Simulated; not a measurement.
# AgO radical: energies up the ladder

The task, for AgO radical: energies up the ladder. Spin multiplicity 2.

Computed with an electronic-structure code (the levels named in each step, unless a step's input says otherwise).

## 1. Starting point

Bond lengths: O1–Ag2 1.812 Å.

Structure file:

```xyz
2

O     0.0000    0.0000    0.0000
Ag    0.0000    0.0000    1.8119
```

## 2. A rough first relaxation, PBE-D4/def2-SVP

input.yaml

```yaml
crystal:
  periodic: [false, false, false]
  atoms:
    - { symbol: O, position_ang: [0.0, 0.0, 0.0] }
    - { symbol: Ag, position_ang: [0.0, 0.0, 1.81195] }
magnetization:
  spin_polarized: true
  initial_magnetization: 1
basis:
  gaussian: { orbitals: def2-SVP }
hamiltonian:
  xc: pbe
  dispersion: d4
relax:
  f_tol: 0.03
  max_steps: 200
```

On the command line:

```
dft run input.yaml --threads 2 --pin off --max-ram 5120MiB --backend cpu --events-out ev --progress --plain --runs-dir out
```

After this run come: Relaxation, PBE0-D4/def2-TZVPP; Frequencies, PBE0-D4/def2-TZVPP; Single point, PBE-D4/def2-TZVPP; Single point, r2SCAN-D4/def2-TZVPP; Single point, B3LYP-D4/def2-TZVPP; Single point, wB97M-V/def2-TZVPP; Single point, B2PLYP/def2-TZVPP; Single point, LDA/def2-TZVPP; Single point, PBE0-D4/def2-SVP; Single point, PBE-D4/def2-SVP.

Q: Predict the outcome of this session. Wanted: O1–Ag2 at PBE0-D4/def2-TZVPP; frequencies at PBE0-D4/def2-TZVPP; energy at PBE-D4/def2-SVP.

The runs gave:

| quantity | value |
| --- | --- |
| O1–Ag2 at PBE0-D4/def2-TZVPP | 1.993 Å |
| frequencies at PBE0-D4/def2-TZVPP | 491 cm⁻¹ |
| energy at PBE-D4/def2-SVP | -6039.495 eV |

**Reading.** The geometry at PBE0-D4/def2-TZVPP gives a rotational constant B of 0.30495 cm⁻¹ for the commonest isotopes; measured is 0.302 cm⁻¹ (a printed reference work, data compilation), a miss of +1.0 %. No mode is imaginary, so the geometry is a minimum. These totals serve in differences with atoms or fragments at the same level; alone they don't rank the methods. Heavy atoms carry effective core potentials in def2 sets, and spin-orbit coupling is left out.

**Sources of the measured values.**

A printed reference work, data compilation reports, for the gas of AgO: rotational constant 0.302 cm⁻¹.

Run times: 11 timed runs behind this (inputs of 2 atoms) took 4.4 to 32 s of wall time each (median 11 s), on 2 threads of Intel Xeon Platinum 8259CL (Skylake/Cascade Lake). Of these: PBE0-D4/def2-SVP single point, 4.4 s; PBE-D4/def2-SVP single point, 6.3 s; r2SCAN-D4/def2-TZVPP single point, 10 s; wB97M-V/def2-TZVPP single point, 11 s; B2PLYP/def2-TZVPP single point, 17 s; PBE0-D4/def2-TZVPP vibrational analysis, 32 s. Each time covers all that its run computed. The hosts were shared with other jobs. The program was a development build.
